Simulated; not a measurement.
# Zr: relaxing cell and atoms and elastic constants

Aim: for Zr, 2 runs in a chain (relaxing cell and atoms and elastic constants).

Program: an electronic-structure code. Level of theory: DFT PBEsol, scalar-relativistic, plane waves, PAW. These are calculated values, not measurements.

**What was measured.**

A printed reference work, data compilation reports, for a bulk crystal of Zr at 298.15 K: lattice constant a 3.232 Å; lattice constant c 5.147 Å.

The runs below are set against these values where they give the same quantity.

## (1) The starting structure

The structure is hexagonal, space group P6_3/mmc (No. 194). The conventional cell has a = 3.230 Å, b = 3.230 Å, c = 5.150 Å, α = 90.00°, β = 90.00°, γ = 120.00°. Zr (site symmetry -6m2) is surrounded by 12 Zr at 3.18 to 3.23 Å.

Structure file:

```cif
data_structure
_symmetry_space_group_name_H-M 'P6_3/mmc'
_symmetry_Int_Tables_number 194
_cell_length_a 3.2300
_cell_length_b 3.2300
_cell_length_c 5.1500
_cell_angle_alpha 90.000
_cell_angle_beta 90.000
_cell_angle_gamma 120.000
_cell_volume 46.53
loop_
_atom_site_label
_atom_site_type_symbol
_atom_site_symmetry_multiplicity
_atom_site_Wyckoff_symbol
_atom_site_fract_x
_atom_site_fract_y
_atom_site_fract_z
_atom_site_occupancy
Zr1 Zr 2 c 0.33333 0.66667 0.25000 1
```

## (2) Relaxing cell and atoms: Zr, no spin

The input, input.yaml:

```yaml
crystal:
  lattice:
    - [3.23, 0.0, 0.0]
    - [-1.615, 2.79726205, 0.0]
    - [0.0, 0.0, 5.15]
  atoms:
    - { symbol: Zr, position: [0.3333333333, 0.6666666667, 0.25] }
    - { symbol: Zr, position: [0.6666666667, 0.3333333333, 0.75] }
scf:
  occupations: { method: gaussian, width: 0.1 }
output:
  forces: true
  stress: true
  eigenvalues: true
  write_density: true
  write_potential: true
  elf: true
  volumetric_format: npy
kpoints:
  mp_grid: { grid: [33, 33, 18] }
hamiltonian:
  xc: pbesol
relax:
  f_tol: 0.003
  max_steps: 60
  cell: { stress_tol: 0.02 }
```

Run with:

```sh
> dft run input.yaml --threads 8 --pin off --max-ram 24576MiB --backend cpu --events-out ev --progress --plain --runs-dir out
```

Output:

```text
Warning: RAYON_NUM_THREADS=8 ignored (pool sized by the plan → 8); use --threads N
Engine: dft, x86_64-unknown-linux-gnu
Pseudopotentials: kind: paw
Pseudopotential: Zr, paw, valence charge 12, recommended cutoff 420 eV (normal), Zr.paw
Functional definition: PBEsol
  exchange = pbesol_x
  correlation = pbesol_c
Crystal: 2 atoms, lattice volume = 46.531 Å³
Basis set: ecut = 420 eV, 929 PW (Γ), exchange–correlation on 48×48×72 points (8 copies of the dense FFT grid, shifted against one another)
Bands: 16, of which v1, the nominal top of the filled ones, is band 12 counted from 1 (11 counted from 0)
Symmetry: 24 space group operations
Space group: P63/mmc (ITA 194), of the structure as read, at distance tolerance 3.6e-5 Å
k-points: 1080 of 19602
Non-local potential: Zr, projectors of the file, l = 0: 3, l = 1: 2, l = 2: 2, l = 3: 2
PAW form: soft (Blöchl's): semilocal exchange-correlation on the pseudo side does not see the compensation charge
PAW frozen core: Zr, regenerated for the run's functional, and the local potential with it (the file was generated under x = pbe(κ = 0.804, μ = 0.2195149727645171), c = pbe(β = 0.06672455060314922))
PAW one-centre angular grid: Zr, 590 points (default); XC on 64 Gauss nodes
Initial density: superposition of atomic densities (neutral atoms: chi_scale 0, normalization atom), corrected by the library's trained network
Initial wavefunctions: pseudopotential atomic-orbital guess
Functional: x = pbesol(κ = 0.804, μ = 0.12345679012345678), c = pbesol(β = 0.046)
SCF iter   1: F=—  HF=-8257.260834 eV  |F-HF|=—  |Δ(HF+E_count)|=         —  Δρ=3.50e-3  dr2=2.46e-3  ethr=1.77e-3  ⟨swp⟩=4.8  Hψ=73270  notcnv=0
preconditioner: auto → Kerker (q_TF=auto, 2.443 Å⁻¹)  [metal: Δε(μ)=0.002 eV  Ē_g=3.152 eV  σ=0.100 eV  W_gap=0.01  n_scr=10 (ndim 8)  ℏωp=15.4 eV  f_vac=0.000  D(μ)=1.96/eV (n_scr^D=22)]
SCF iter   2: F=—  HF=-8257.259443 eV  |F-HF|=—  |Δ(HF+E_count)|=   1.39e-3  Δρ=2.01e-3  dr2=7.71e-4  ethr=1.03e-5  ⟨swp⟩=2.8  Hψ=37626  notcnv=0
SCF iter   3: F=—  HF=-8257.259501 eV  |F-HF|=—  |Δ(HF+E_count)|=   5.79e-5  Δρ=2.08e-4  dr2=1.55e-5  ethr=3.21e-6  ⟨swp⟩=2.6  Hψ=26262  notcnv=0
SCF iter   4: F=—  HF=-8257.259495 eV  |F-HF|=—  |Δ(HF+E_count)|=   5.65e-6  Δρ=7.09e-5  dr2=1.60e-6  ethr=6.46e-8  ⟨swp⟩=2.7  Hψ=27899  notcnv=0
iter 5 did not close the SCF: its close was put off for the readings that it lacked (scf_convergence_deferred on its scf_iter line)
SCF iter   5: F=-8257.259495 eV  HF=-8257.259495 eV  |F-HF|=9.28e-9  |Δ(HF+E_count)|=   2.54e-7  Δρ=9.00e-6  dr2=3.33e-8  ethr=6.68e-9  ⟨swp⟩=2.9  Hψ=30645  notcnv=0
SCF iter   6: F=-8257.259495 eV  HF=-8257.259495 eV  |F-HF|=8.31e-10  |Δ(HF+E_count)|=   3.84e-9  Δρ=2.20e-6  dr2=1.65e-9  ethr=1.39e-10  ⟨swp⟩=4.9  Hψ=94619  notcnv=0
SCF 1 converged in 6 iterations: F = -8257.259495 eV  dr2 = 1.65e-9
relax step   1: F+E_penalty+E_count = -8257.25949511 eV  Δ(F+E_penalty+E_count) = +0.000e0 eV  max|allowed force component| = 1.180e-16 eV/Å  Δτ_max = 0.0000 Å  P = -3.255 GPa  Ω = 46.531 Å³  (6 SCF iters, dr2 threshold 1.00e-7 eV, accepted)
Crystal: 2 atoms, lattice volume = 43.175 Å³
Basis set: ecut = 420 eV, 845 PW (Γ), exchange–correlation on 48×48×72 points (8 copies of the dense FFT grid, shifted against one another)
Initial density: handed on by an earlier stage of this run
Initial wavefunctions: those handed on with the density
iter 1 solved again at ethr=2.30e-6 eV; its pass at ethr=3.10e-3 eV (dr2=5.53e-4 eV) is discarded
SCF iter   1: F=—  HF=-8257.253905 eV  |F-HF|=—  |Δ(HF+E_count)|=         —  Δρ=1.30e-3  dr2=4.01e-4  ethr=2.30e-6  ⟨swp⟩=2.1  Hψ=127470  notcnv=0
preconditioner: auto → none  [metal: Δε(μ)=0.002 eV  Ē_g=3.349 eV  σ=0.100 eV  W_gap=0.01  n_scr=8 (ndim 8)  ℏωp=16.0 eV  f_vac=0.000  D(μ)=2.00/eV (n_scr^D=22)]
SCF iter   2: F=—  HF=-8257.253946 eV  |F-HF|=—  |Δ(HF+E_count)|=   4.13e-5  Δρ=4.82e-4  dr2=3.68e-5  ethr=1.67e-6  ⟨swp⟩=2.9  Hψ=30485  notcnv=0
SCF iter   3: F=—  HF=-8257.253997 eV  |F-HF|=—  |Δ(HF+E_count)|=   5.14e-5  Δρ=1.15e-4  dr2=2.00e-6  ethr=1.53e-7  ⟨swp⟩=2.1  Hψ=30029  notcnv=0
iter 4 did not close the SCF: its close was put off for the readings that it lacked (scf_convergence_deferred on its scf_iter line)
SCF iter   4: F=-8257.254002 eV  HF=-8257.254002 eV  |F-HF|=3.84e-10  |Δ(HF+E_count)|=   4.39e-6  Δρ=5.60e-6  dr2=3.17e-9  ethr=8.32e-9  ⟨swp⟩=2.1  Hψ=19893  notcnv=0
iter 5 did not close the SCF: its close was put off for the readings that it lacked (scf_convergence_deferred on its scf_iter line)
SCF iter   5: F=-8257.254002 eV  HF=-8257.254002 eV  |F-HF|=2.36e-11  |Δ(HF+E_count)|=  6.20e-10  Δρ=1.01e-6  dr2=1.09e-10  ethr=1.32e-11  ⟨swp⟩=2.7  Hψ=30100  notcnv=0
SCF iter   6: F=-8257.254002 eV  HF=-8257.254002 eV  |F-HF|=0.00e0  |Δ(HF+E_count)|=  1.09e-11  Δρ=1.64e-7  dr2=4.82e-12  ethr=1.00e-12  ⟨swp⟩=3.8  Hψ=80610  notcnv=0
SCF 2 converged in 6 iterations: F = -8257.254002 eV  dr2 = 4.82e-12
relax step   2: F+E_penalty+E_count = -8257.25400167 eV  Δ(F+E_penalty+E_count) = +5.493e-3 eV  max|allowed force component| = 8.327e-17 eV/Å  Δτ_max = 0.0000 Å  P = +4.241 GPa  Ω = 43.175 Å³  energy of the carried Pulay correction = +3.181e-4 eV  (6 SCF iters, dr2 threshold 2.00e-7 eV, rejected (line search))
Crystal: 2 atoms, lattice volume = 44.999 Å³
Basis set: ecut = 420 eV, 881 PW (Γ), exchange–correlation on 48×48×72 points (8 copies of the dense FFT grid, shifted against one another)
iter 1 solved again at ethr=5.48e-7 eV; its pass at ethr=3.10e-3 eV (dr2=1.32e-4 eV) is discarded
SCF iter   1: F=—  HF=-8257.276451 eV  |F-HF|=—  |Δ(HF+E_count)|=         —  Δρ=7.46e-4  dr2=1.49e-4  ethr=5.48e-7  ⟨swp⟩=2.6  Hψ=126796  notcnv=0
preconditioner: auto → none  [metal: Δε(μ)=0.001 eV  Ē_g=3.231 eV  σ=0.100 eV  W_gap=0.01  n_scr=8 (ndim 8)  ℏωp=15.7 eV  f_vac=0.000  D(μ)=2.02/eV (n_scr^D=22)]
SCF iter   2: F=—  HF=-8257.276458 eV  |F-HF|=—  |Δ(HF+E_count)|=   7.16e-6  Δρ=2.64e-4  dr2=1.17e-5  ethr=5.48e-7  ⟨swp⟩=2.2  Hψ=29067  notcnv=0
SCF iter   3: F=—  HF=-8257.276471 eV  |F-HF|=—  |Δ(HF+E_count)|=   1.30e-5  Δρ=6.87e-5  dr2=7.71e-7  ethr=4.89e-8  ⟨swp⟩=2.2  Hψ=29298  notcnv=0
SCF iter   4: F=—  HF=-8257.276473 eV  |F-HF|=—  |Δ(HF+E_count)|=   2.05e-6  Δρ=3.20e-6  dr2=1.28e-9  ethr=3.21e-9  ⟨swp⟩=2.6  Hψ=26410  notcnv=0
SCF iter   5: F=—  HF=-8257.276473 eV  |F-HF|=—  |Δ(HF+E_count)|=  2.95e-10  Δρ=6.94e-7  dr2=5.24e-11  ethr=5.32e-12  ⟨swp⟩=2.3  Hψ=29717  notcnv=0
SCF iter   6: F=-8257.276473 eV  HF=-8257.276473 eV  |F-HF|=1.82e-12  |Δ(HF+E_count)|=  5.46e-12  Δρ=8.97e-8  dr2=1.71e-12  ethr=1.00e-12  ⟨swp⟩=5.0  Hψ=73925  notcnv=0
SCF 3 converged in 6 iterations: F = -8257.276473 eV  dr2 = 1.71e-12
relax step   3: F+E_penalty+E_count = -8257.27647344 eV  Δ(F+E_penalty+E_count) = -1.698e-2 eV  max|allowed force component| = 1.619e-17 eV/Å  Δτ_max = 0.0000 Å  P = -0.142 GPa  Ω = 44.999 Å³  energy of the carried Pulay correction = +1.418e-4 eV  (6 SCF iters, accepted)
Crystal: 2 atoms, lattice volume = 44.924 Å³
Basis set: ecut = 420 eV, 857 PW (Γ), exchange–correlation on 48×48×72 points (8 copies of the dense FFT grid, shifted against one another)
iter 1 solved again at ethr=3.22e-9 eV; its pass at ethr=3.10e-3 eV (dr2=7.72e-7 eV) is discarded
SCF iter   1: F=—  HF=-8257.276553 eV  |F-HF|=—  |Δ(HF+E_count)|=         —  Δρ=6.29e-5  dr2=1.03e-6  ethr=3.22e-9  ⟨swp⟩=3.0  Hψ=117840  notcnv=0
preconditioner: auto → none  [metal: Δε(μ)=0.003 eV  Ē_g=3.238 eV  σ=0.100 eV  W_gap=0.01  n_scr=8 (ndim 8)  ℏωp=15.7 eV  f_vac=0.000  D(μ)=2.02/eV (n_scr^D=22)]
SCF iter   2: F=—  HF=-8257.276547 eV  |F-HF|=—  |Δ(HF+E_count)|=   5.51e-6  Δρ=2.76e-5  dr2=1.36e-7  ethr=3.22e-9  ⟨swp⟩=2.3  Hψ=25232  notcnv=0
iter 3 did not close the SCF: its close was put off for the readings that it lacked (scf_convergence_deferred on its scf_iter line)
SCF iter   3: F=-8257.276547 eV  HF=-8257.276547 eV  |F-HF|=1.69e-9  |Δ(HF+E_count)|=   1.55e-8  Δρ=4.34e-6  dr2=2.49e-9  ethr=5.66e-10  ⟨swp⟩=1.1  Hψ=17477  notcnv=0
iter 4 did not close the SCF: its close was put off for the readings that it lacked (scf_convergence_deferred on its scf_iter line)
SCF iter   4: F=-8257.276547 eV  HF=-8257.276547 eV  |F-HF|=2.18e-11  |Δ(HF+E_count)|=   1.74e-9  Δρ=4.40e-7  dr2=3.02e-11  ethr=1.04e-11  ⟨swp⟩=2.1  Hψ=28332  notcnv=0
iter 5 did not close the SCF: its close was put off for the readings that it lacked (scf_convergence_deferred on its scf_iter line)
SCF iter   5: F=-8257.276547 eV  HF=-8257.276547 eV  |F-HF|=1.82e-12  |Δ(HF+E_count)|=  2.55e-11  Δρ=5.08e-8  dr2=6.64e-13  ethr=1.00e-12  ⟨swp⟩=1.0  Hψ=17284  notcnv=0
SCF iter   6: F=-8257.276547 eV  HF=-8257.276547 eV  |F-HF|=1.82e-12  |Δ(HF+E_count)|=  1.82e-12  Δρ=9.38e-9  dr2=2.52e-14  ethr=1.00e-12  ⟨swp⟩=3.5  Hψ=65916  notcnv=0
SCF 4 converged in 6 iterations: F = -8257.276547 eV  dr2 = 2.52e-14
relax step   4: F+E_penalty+E_count = -8257.27654727 eV  Δ(F+E_penalty+E_count) = -7.383e-5 eV  max|allowed force component| = 3.469e-17 eV/Å  Δτ_max = 0.0000 Å  P = +0.015 GPa  Ω = 44.924 Å³  energy of the carried Pulay correction = +1.486e-4 eV  (6 SCF iters, dr2 threshold 1.09e-7 eV, accepted)
Crystal: 2 atoms, lattice volume = 44.927 Å³
iter 1 solved again at ethr=1.18e-9 eV; its pass at ethr=3.10e-3 eV (dr2=2.83e-7 eV) is discarded
SCF iter   1: F=—  HF=-8257.276560 eV  |F-HF|=—  |Δ(HF+E_count)|=         —  Δρ=3.73e-5  dr2=4.35e-7  ethr=1.18e-9  ⟨swp⟩=3.0  Hψ=116933  notcnv=0
preconditioner: auto → Kerker (q_TF=auto, 2.458 Å⁻¹)  [metal: Δε(μ)=0.001 eV  Ē_g=3.237 eV  σ=0.100 eV  W_gap=0.00  n_scr=10 (ndim 8)  ℏωp=15.7 eV  f_vac=0.000  D(μ)=2.02/eV (n_scr^D=22)]
SCF iter   2: F=—  HF=-8257.276555 eV  |F-HF|=—  |Δ(HF+E_count)|=   5.33e-6  Δρ=2.20e-5  dr2=1.72e-7  ethr=1.18e-9  ⟨swp⟩=1.0  Hψ=17280  notcnv=0
SCF iter   3: F=-8257.276555 eV  HF=-8257.276555 eV  |F-HF|=1.38e-10  |Δ(HF+E_count)|=   4.67e-8  Δρ=2.21e-6  dr2=1.38e-9  ethr=5.77e-11  ⟨swp⟩=5.5  Hψ=96284  notcnv=0
SCF 5 converged in 3 iterations: F = -8257.276555 eV  dr2 = 1.38e-9
relax step   5: F+E_penalty+E_count = -8257.27655511 eV  Δ(F+E_penalty+E_count) = -7.841e-6 eV  max|allowed force component| = 6.939e-17 eV/Å  Δτ_max = 0.0000 Å  P = +0.003 GPa  Ω = 44.927 Å³  energy of the carried Pulay correction = +1.482e-4 eV  (3 SCF iters, dr2 threshold 1.39e-8 eV, accepted)
Initial wavefunctions: pseudopotential atomic-orbital guess (no wavefunctions were taken with the density)
iter 1 solved again at ethr=6.62e-8 eV; its pass at ethr=3.10e-3 eV (dr2=1.59e-5 eV) is discarded
SCF iter   1: F=—  HF=-8257.276424 eV  |F-HF|=—  |Δ(HF+E_count)|=         —  Δρ=2.71e-5  dr2=3.78e-8  ethr=6.62e-8  ⟨swp⟩=3.7  Hψ=128714  notcnv=0
SCF iter   2: F=—  HF=-8257.276418 eV  |F-HF|=—  |Δ(HF+E_count)|=   5.30e-6  Δρ=1.43e-5  dr2=1.04e-8  ethr=1.57e-10  ⟨swp⟩=1.9  Hψ=21542  notcnv=0
SCF iter   3: F=—  HF=-8257.276418 eV  |F-HF|=—  |Δ(HF+E_count)|=   1.35e-8  Δρ=4.61e-7  dr2=6.58e-11  ethr=4.35e-11  ⟨swp⟩=2.3  Hψ=30295  notcnv=0
SCF iter   4: F=—  HF=-8257.276418 eV  |F-HF|=—  |Δ(HF+E_count)|=  1.82e-12  Δρ=1.23e-7  dr2=7.25e-12  ethr=1.00e-12  ⟨swp⟩=5.0  Hψ=65509  notcnv=0
SCF iter   5: F=-8257.276418 eV  HF=-8257.276418 eV  |F-HF|=3.64e-12  |Δ(HF+E_count)|=    0.00e0  Δρ=1.78e-8  dr2=7.24e-14  ethr=1.00e-12  ⟨swp⟩=4.3  Hψ=61262  notcnv=0
SCF 6 converged in 5 iterations: F = -8257.276418 eV  dr2 = 7.24e-14
relax step   6: F+E_penalty+E_count = -8257.27641830 eV  Δ(F+E_penalty+E_count) = +1.368e-4 eV  max|allowed force component| = 1.018e-16 eV/Å  Δτ_max = 0.0000 Å  P = +0.000 GPa  Ω = 44.927 Å³  stress off target by 5.00e-3 GPa  SCF on the basis re-selected at this cell (its energy is not comparable with the rows above)  (5 SCF iters)
basis re-selected at this cell: Δ(F+E_penalty+E_count) = +1.368e-4 eV, ΔP = -0.002 GPa vs the last step (what re-selecting the basis moved, of the pressure what is left beyond the Pulay correction that the steps carried, after the strain that the cell walked since its last selection, with what the two solves' SCF thresholds leave and, on support functions, any second-order correction that the steps lacked; it is no measure of the basis error at this ecutwfc). This SCF's stress stands 5.00e-3 GPa from its target on what of the cell is left free (relax.cell.stress_tol is 2.00e-2 GPa) and its largest allowed force component is 1.02e-16 eV/Å (relax.f_tol is 3.00e-3 eV/Å): within both
SCF converged after 5 iterations
Free energy (F): -8257.276418 eV
Harris-Foulkes:  -8257.276418 eV  (|F-HF|=3.64e-12)
Internal energy: -8257.266313 eV  (E = F + TS)
E sigma→0 (E₀):  -8257.271366 eV
Entropy (-TS):   -0.010106 eV (-5.053 meV/atom)
Fermi energy:    14.468308 eV
--- Per-component energies (eV) ---
  E_band       = -180.608239
  E_kinetic    = 666.841443
  E_local      = -1222.822320  (includes V_loc(G=0)·N_el)
  E_nonlocal   = 164.744385
  E_hartree    = 377.593842
  E_xc         = -320.953876
  E_vxc        = -380.742264  (∫ρ·V_xc dr)
  E_paw        = -5800.614461  (= ΣΔE_a)
  E_vpaw       = -163.817212  (= ΣTr[D̂ρ^β])
  E_aug_tail   = 0.000048  (compensation charges beyond the density's cutoff)
  E_ewald      = -2122.386815
  E_core_change = 0.331441  (= ΣΔE_core)
  E_smearing   = -0.010106  (= −TS)
  E_closure    = -0.000000  (closes the sum)
  Σ components = -8257.276418   (vs F -8257.276418, Δ=0.00e0)
--- Forces (eV/Å), atoms counted from 1 ---
  atom   1  Zr    -0.00000000    -0.00000000     0.00000000
  atom   2  Zr     0.00000000     0.00000000     0.00000000
  max |Σ_I F_I| component: 0.00e0 eV/Å
--- Stress (GPa, compression-positive) ---
       -0.002120       0.000000      -0.000000
        0.000000      -0.002120      -0.000000
       -0.000000      -0.000000       0.004995
  P = ⅓ Tr σ = 0.0003 GPa (0.003 kbar)
--- Band table (eV; the first three rows and the last of 1080) ---
  k-point 0: bands = ["-34.1948", "-34.0187", "-12.8117", "-11.8294", "-11.8294", "-11.6887", "-11.6767", "-11.6767", "8.7333", "11.3206", "15.3366", "15.3366", "15.4134", "15.7211", "16.0471", "16.0471"]
  k-point 1: bands = ["-34.1934", "-34.0201", "-12.8038", "-11.8283", "-11.8283", "-11.6979", "-11.6779", "-11.6779", "8.7603", "11.3205", "15.3211", "15.3211", "15.3925", "15.6674", "16.0264", "16.0264"]
  k-point 2: bands = ["-34.1895", "-34.0242", "-12.7801", "-11.8249", "-11.8249", "-11.7253", "-11.6814", "-11.6814", "8.8404", "11.3182", "15.2815", "15.2815", "15.3313", "15.5173", "15.9674", "15.9674"]
  k-point 1079: bands = ["-33.9918", "-33.9918", "-12.5553", "-12.5553", "-12.3059", "-12.3059", "-11.8685", "-11.8685", "12.9441", "12.9441", "13.1478", "13.1478", "14.4779", "14.4779", "16.5307", "16.5307"]
--- Relaxed structure (5 steps of the walk, 4 accepted, 1 SCFs on fresh bases) ---
  F+E_penalty+E_count = -8257.27641830 eV   max|allowed force component| = 1.018e-16 eV/Å   (the final SCF, on the basis selected at the relaxed cell)
  cell:  # Å, volume = 44.9268 Å³
    - [3.1849377828762604, 0.0, 0.0]
    - [-1.5924688914381302, 2.7582370294437286, 0.0]
    - [0.0, 0.0, 5.1141464311142]
  atoms:
    - { symbol: Zr, position: [0.33333333333333326, 0.6666666666666665, 0.24999999999999997] }
    - { symbol: Zr, position: [0.6666666666666665, 0.33333333333333326, 0.7499999999999999] }
```

Wall time 19 s (8 threads of Intel Xeon 6975P-C (Granite Rapids), shared host); peak memory 1.1 GiB.

Step by step:

| step | E - E(step 1) (eV/cell) | largest force component (eV/Å) | pressure (GPa) | volume (Å³) |
| --- | --- | --- | --- | --- |
| 1 | 0.0000 | 0.0000 | -3.25 | 46.53 |
| 2 | 0.0055 | 0.0000 | 4.24 | 43.17 |
| 3 | -0.0170 | 0.0000 | -0.14 | 45.00 |
| 4 | -0.0171 | 0.0000 | 0.01 | 44.92 |
| 5 | -0.0171 | 0.0000 | 0.00 | 44.93 |
| 6 | -0.0169 | 0.0000 | 0.00 | 44.93 |

Step 1 is the start. Step 6 repeats the geometry before it on a plane-wave basis chosen anew for that cell, so its energy need not be comparable with the rows above. Step 2 was tried and not accepted.

|  | before | after | change |
| --- | --- | --- | --- |
| a (Å) | 3.230 | 3.185 | -1.4 % |
| b (Å) | 3.230 | 3.185 | -1.4 % |
| c (Å) | 5.150 | 5.114 | -0.7 % |
| volume (Å³/atom) | 23.27 | 22.46 | -3.4 % |
| shortest distance (Å) | 3.179 | 3.150 | -0.9 % |
| space group (0.01 Å) | P6_3/mmc | P6_3/mmc | same |

Forces and stress were held to the start's 24 operations: a distortion of lower symmetry was not tested.

Density in a lattice plane of the grid's cell (edges 3.18 and 5.11 Å, at 0.333 of the third edge), which holds Zr.

Values in e/Å³, 12 rows by 8 columns:
```
0.19 0.16 0.17 0.23 0.59 1.18 1.02 0.41
0.32 0.18 0.19 0.53 2.33 3.81 3.59 1.53
0.44 0.19 0.21 0.82 3.49 3.40 3.98 2.46
0.32 0.18 0.19 0.53 2.33 3.81 3.59 1.53
0.19 0.16 0.17 0.23 0.59 1.18 1.02 0.41
0.16 0.16 0.16 0.17 0.20 0.25 0.24 0.19
0.19 0.23 0.22 0.19 0.18 0.19 0.19 0.18
0.32 0.54 0.50 0.29 0.21 0.20 0.20 0.21
0.44 0.84 0.77 0.38 0.23 0.21 0.21 0.24
0.32 0.54 0.50 0.29 0.21 0.20 0.20 0.21
0.19 0.23 0.22 0.19 0.18 0.19 0.19 0.18
0.16 0.16 0.16 0.17 0.20 0.25 0.24 0.19
```
Columns run along the first of these edges and rows up along the second, over one cell in 8 and 12 even steps from the bottom left corner. Atoms in the plane (fractional): Zr at (0.67, 0.75).

ELF in the same plane.

Ten even steps from ' ' (0.16) to '@' (0.80):
```
..--==--::      ::----..    
  ..----..  ..==##%%%%**--  
    ::..  ..++@@@@@@@@@@##--
..  ....  ::%%@@##==++%%@@**
..        --%%@@++  ..##@@##
..  ....  ::%%@@##==++%%@@**
    ::..  ..++@@@@@@@@@@##--
  ..----..  ..==##%%%%**--  
..--==--::      ::----..    
::::::::::..................
..        ..::--========--::
            ..==**####++--..
    ....    ..--**%%##++::  
..::==--::..  ::**####++..  
..--++==--....::++####==..  
..::==--::..  ::**####++..  
    ....    ..--**%%##++::  
            ..==**####++--..
..        ..::--========--::
::::::::::..................
```
Columns run along the first of these edges and rows up along the second, over one cell in 14 and 20 even steps from the bottom left corner. Atoms in the plane (fractional): Zr at (0.67, 0.75).

Both are smooth fields of the valence electrons: close to the nuclei they are not physical.

Maxima of ELF outside the ion cores: 0.73 between the atoms, 2.2 Å from Zr.

(Part 1 of 2 ends here.)
